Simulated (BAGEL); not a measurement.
# doublet [GaCl3]−: levels of theory compared

Wanted: a comparison of 4 runs (UHF/STO-3G, UHF/3-21G, ROHF/6-31G*, ROHF/aug-cc-pVDZ) of doublet [GaCl3]−. 

The results are computed with BAGEL 1.2.2.

13 further runs of the same task are left out: 1 that didn't finish, 12 set aside as unsound or not needed.

**What is known from experiment.**

**Q: Which species do the values describe?**
A: They describe the GaCl$_3$ monomer in the gas, a planar molecule of $D_{3h}$ symmetry [2]. The vapour can also hold the chlorine-bridged dimer Ga$_2$Cl$_6$, whose bond lengths and frequencies are different and should not be compared with these.

**Q: How long is the Ga–Cl bond?**
A: Gas electron diffraction gives $2.110$ Å, a compiled value [2]. Vibrational averaging makes a diffraction distance of this kind slightly longer than the equilibrium bond length, and the more so in a hot vapour, so a calculated equilibrium length should come out somewhat shorter.

**Q: What are the vibrational frequencies?**
A: Compiled values for the gaseous monomer are $382\ \mathrm{cm^{-1}}$ for $\nu_1$ ($A_1'$), $145\ \mathrm{cm^{-1}}$ for $\nu_2$ ($A_2''$), $450\ \mathrm{cm^{-1}}$ for $\nu_3$ ($E'$) and $128\ \mathrm{cm^{-1}}$ for $\nu_4$ ($E'$) [3]. All four are old values, and that for $\nu_3$ appears to be rounded, so it is the loosest guide of the set. They are observed frequencies, not harmonic ones.

**Q: What does photoelectron spectroscopy show?**
A: Six bands are listed for the gas, with positions that are vertical ionisation energies. Four are assigned to chlorine $\pi$ orbitals, at $11.96$, $12.30$, $12.44$ and $13.20$ eV, and two to $\sigma$ bonding orbitals, at $13.96$ and $16.44$ eV [1]. The second and third bands lie only $0.14$ eV apart, so their order is a delicate matter for a calculation.

**Q: How closely should a calculation match these numbers?**
A: As compiled values, they suit a check of the general structure, the order of the modes and the pattern of ionisation energies, rather than a fine test of method.

Sources

[1] a printed reference work, on photoelectron spectra of gaseous metal halides and oxides
[2] a printed reference work, on gas-phase structures of small inorganic molecules
[3] a printed reference work, on vibrational frequencies of planar XY3 molecules and ions

The runs below aren't set against these values.

## 1. The molecule

The species is [GaCl3]− (4 atoms), meant as a doublet with charge -1. As SMILES of the parent species, `[Cl][Ga]([Cl])[Cl]`. The shape is that of a PBE0-D4/def2-TZVP optimisation. That shape belongs to the parent species and isn't relaxed for this state.

Bond lengths: Cl1–Ga2 2.112 Å, Ga2–Cl3 2.112 Å, Ga2–Cl4 2.112 Å. Angles: Cl1–Ga2–Cl3 120.0°, Cl1–Ga2–Cl4 120.0°, Cl3–Ga2–Cl4 120.0°.

## 2. A single-point energy at UHF/STO-3G (density fitting with qzvpp-jkfit) (run 1)

File input.json:

```json
{ "bagel" : [

{
  "title" : "molecule",
  "basis" : "sto-3g",
  "df_basis" : "qzvpp-jkfit",
  "angstrom" : true,
  "geometry" : [
    { "atom" : "Cl", "xyz" : [    0.866700,    0.371400,    1.887500 ] },
    { "atom" : "Ga", "xyz" : [    0.013800,   -0.015100,   -0.005100 ] },
    { "atom" : "Cl", "xyz" : [   -0.090300,   -1.995000,   -0.731600 ] },
    { "atom" : "Cl", "xyz" : [   -0.734700,    1.578300,   -1.171100 ] }
  ]
},
{
  "title" : "uhf",
  "charge" : -1,
  "nopen" : 1
},
{
  "title" : "print",
  "file" : "orbitals.molden",
  "orbitals" : true
}

]}
```

Run with:

```
$ BAGEL_NUM_THREADS=1 BAGEL input.json > input.out
```

Log:

```text
* using 1 threads per process

  ===============================================================
  ===============================================================

  *** Geometry ***

  { "atom" : "Cl", "xyz" : [      1.637826,      0.701844,      3.566858 ] },
  { "atom" : "Ga", "xyz" : [      0.026078,     -0.028535,     -0.009638 ] },
  { "atom" : "Cl", "xyz" : [     -0.170642,     -3.770004,     -1.382524 ] },
  { "atom" : "Cl", "xyz" : [     -1.388382,      2.982555,     -2.213058 ] },

  Number of auxiliary basis functions:      650

  Since a DF basis is specified, we compute 2- and 3-index integrals:
    o Being stored without compression. Storage requirement is 0.011 GB

  Number of basis functions:       45
  Number of electrons      :       82

    * METHOD: MOLECULE                             0.36

  *** Open-shell HF ***

  === Nuclear Repulsion ===
   521.6581641124

      * DIIS with orbital gradients will be used.

  === UHF iteration (sto-3g) ===
      0      -3264.62262003          0.01075172           0.19
      1      -3264.66281378          0.00190651           0.19
      2      -3264.66569608          0.00092917           0.18
[... 20 lines of this table left out ...]
     23      -3264.66725892          0.00000001           0.18
    * SCF iteration converged.

    * S^2 (UHF) is 0.7540

    * Permanent dipole moment:
           (   -0.000406,     0.000030,     0.000177) a.u.

    * METHOD: UHF                                  4.56

    * METHOD: PRINT                                0.01

  ===============================================================
```

It took 5.1 s on 1 thread of Arm Neoverse V1, shared host; peak memory 0.11 GiB.

## 3. The energy at UHF/3-21G (density fitting with qzvpp-jkfit) (run 2)

File input.json:

```json
{ "bagel" : [

{
  "title" : "molecule",
  "basis" : "3-21g",
  "df_basis" : "qzvpp-jkfit",
  "angstrom" : true,
  "geometry" : [
    { "atom" : "Cl", "xyz" : [       0.866700,       0.371400,       1.887500 ] },
    { "atom" : "Ga", "xyz" : [       0.013800,      -0.015100,      -0.005100 ] },
    { "atom" : "Cl", "xyz" : [      -0.090300,      -1.995000,      -0.731600 ] },
    { "atom" : "Cl", "xyz" : [      -0.734700,       1.578300,      -1.171100 ] }
  ]
},

{ "title" : "uhf", "charge" : -1, "nopen" : 1 },

{ "title" : "print", "file" : "orbitals.molden", "orbitals" : true }

]}
```

Run with:

```
$ BAGEL_NUM_THREADS=1 BAGEL input.json > input.out
```

Log:

```text
* using 1 threads per process

  ===============================================================
  ===============================================================

  *** Geometry ***

  { "atom" : "Cl", "xyz" : [      1.637826,      0.701844,      3.566858 ] },
  { "atom" : "Ga", "xyz" : [      0.026078,     -0.028535,     -0.009638 ] },
  { "atom" : "Cl", "xyz" : [     -0.170642,     -3.770004,     -1.382524 ] },
  { "atom" : "Cl", "xyz" : [     -1.388382,      2.982555,     -2.213058 ] },

  Number of auxiliary basis functions:      650

  Since a DF basis is specified, we compute 2- and 3-index integrals:
    o Being stored without compression. Storage requirement is 0.019 GB

  Number of basis functions:       61
  Number of electrons      :       82

    * METHOD: MOLECULE                             0.37

  *** Open-shell HF ***

  === Nuclear Repulsion ===
   521.6581641124

      * DIIS with orbital gradients will be used.

  === UHF iteration (3-21g) ===
      0      -3285.83362062          0.01610643           0.28
      1      -3285.89802212          0.00565962           0.27
      2      -3285.90502735          0.00183656           0.27
[... 11 lines of this table left out ...]
     14      -3285.90604219          0.00000001           0.26
    * SCF iteration converged.

    * S^2 (UHF) is 0.7560

    * Permanent dipole moment:
           (    0.003103,     0.000437,    -0.001443) a.u.

    * METHOD: UHF                                  4.27

    * METHOD: PRINT                                0.01

  ===============================================================
```

Wall time 4.8 s (1 thread of Arm Neoverse V1, shared host); peak memory 0.13 GiB.

Run 3 isn't shown in full; the table further down has it.

## 4. A single-point energy at ROHF/aug-cc-pVDZ (density fitting with qzvpp-jkfit) (run 4)

File hf.json:

```json
{ "bagel" : [

{
  "title" : "molecule",
  "basis" : "aug-cc-pvdz.json",
  "df_basis" : "qzvpp-jkfit",
  "angstrom" : true,
  "geometry" : [
    { "atom" : "Cl", "xyz" : [    0.866700,    0.371400,    1.887500 ] },
    { "atom" : "Ga", "xyz" : [    0.013800,   -0.015100,   -0.005100 ] },
    { "atom" : "Cl", "xyz" : [   -0.090300,   -1.995000,   -0.731600 ] },
    { "atom" : "Cl", "xyz" : [   -0.734700,    1.578300,   -1.171100 ] }
  ]
},
{
  "title" : "rohf",
  "charge" : -1,
  "nopen" : 1
},
{
  "title" : "print",
  "file" : "orbitals.molden",
  "orbitals" : true
}

]}
```

The basis set aug-cc-pVDZ is read from a file made from the Basis Set Exchange's data (not shown).

Run with:

```
$ BAGEL_NUM_THREADS=1 BAGEL hf.json > hf.out
```

Log:

```text
* using 1 threads per process

  ===============================================================
  ===============================================================

  *** Geometry ***

  { "atom" : "Cl", "xyz" : [      1.637826,      0.701844,      3.566858 ] },
  { "atom" : "Ga", "xyz" : [      0.026078,     -0.028535,     -0.009638 ] },
  { "atom" : "Cl", "xyz" : [     -0.170642,     -3.770004,     -1.382524 ] },
  { "atom" : "Cl", "xyz" : [     -1.388382,      2.982555,     -2.213058 ] },

  Number of auxiliary basis functions:      650

  Since a DF basis is specified, we compute 2- and 3-index integrals:
    o Being stored without compression. Storage requirement is 0.071 GB

  Number of basis functions:      117
  Number of electrons      :       82

    * METHOD: MOLECULE                             0.58

  *** Open-shell HF ***

  === Nuclear Repulsion ===
   521.6581641124

      * DIIS with orbital gradients will be used.

  === ROHF iteration (aug-cc-pvdz.json) ===
      0      -3301.67537994          0.01716124           0.58
      1      -3301.86796758          0.00791716           0.54
      2      -3301.89281574          0.00216015           0.56
[... 19 lines of this table left out ...]
     22      -3301.90096222          0.00000001           0.57
    * SCF iteration converged.

    * S^2 (ROHF) is 0.7500

    * Permanent dipole moment:
           (    0.004251,     0.000610,    -0.002259) a.u.

    * METHOD: ROHF                                13.35

    * METHOD: PRINT                                0.03

  ===============================================================
```

It took 14 s on 1 thread of Arm Neoverse V1, shared host; peak memory 0.24 GiB.

## 5. All runs side by side

```csv
run,level,energy (Eh),⟨S²⟩,wall time
1,UHF/STO-3G (density fitting with qzvpp-jkfit),-3264.667259,0.754,5.1 s
2,UHF/3-21G (density fitting with qzvpp-jkfit),-3285.906042,0.756,4.8 s
3,"ROHF/6-31G* (density fitting with qzvpp-jkfit, spherical functions)",-3301.554477,0.750,9 s
4,ROHF/aug-cc-pVDZ (density fitting with qzvpp-jkfit),-3301.900962,0.750,14 s
```

## 6. Summary of results

```
           quantity           value
run 4: total energy  -3301.90096 Eh
        run 4: ⟨S²⟩           0.750
```

What this shows: In run 1 the basis is minimal, so the values are rough. All runs together took 33 s, the longest 14 s.
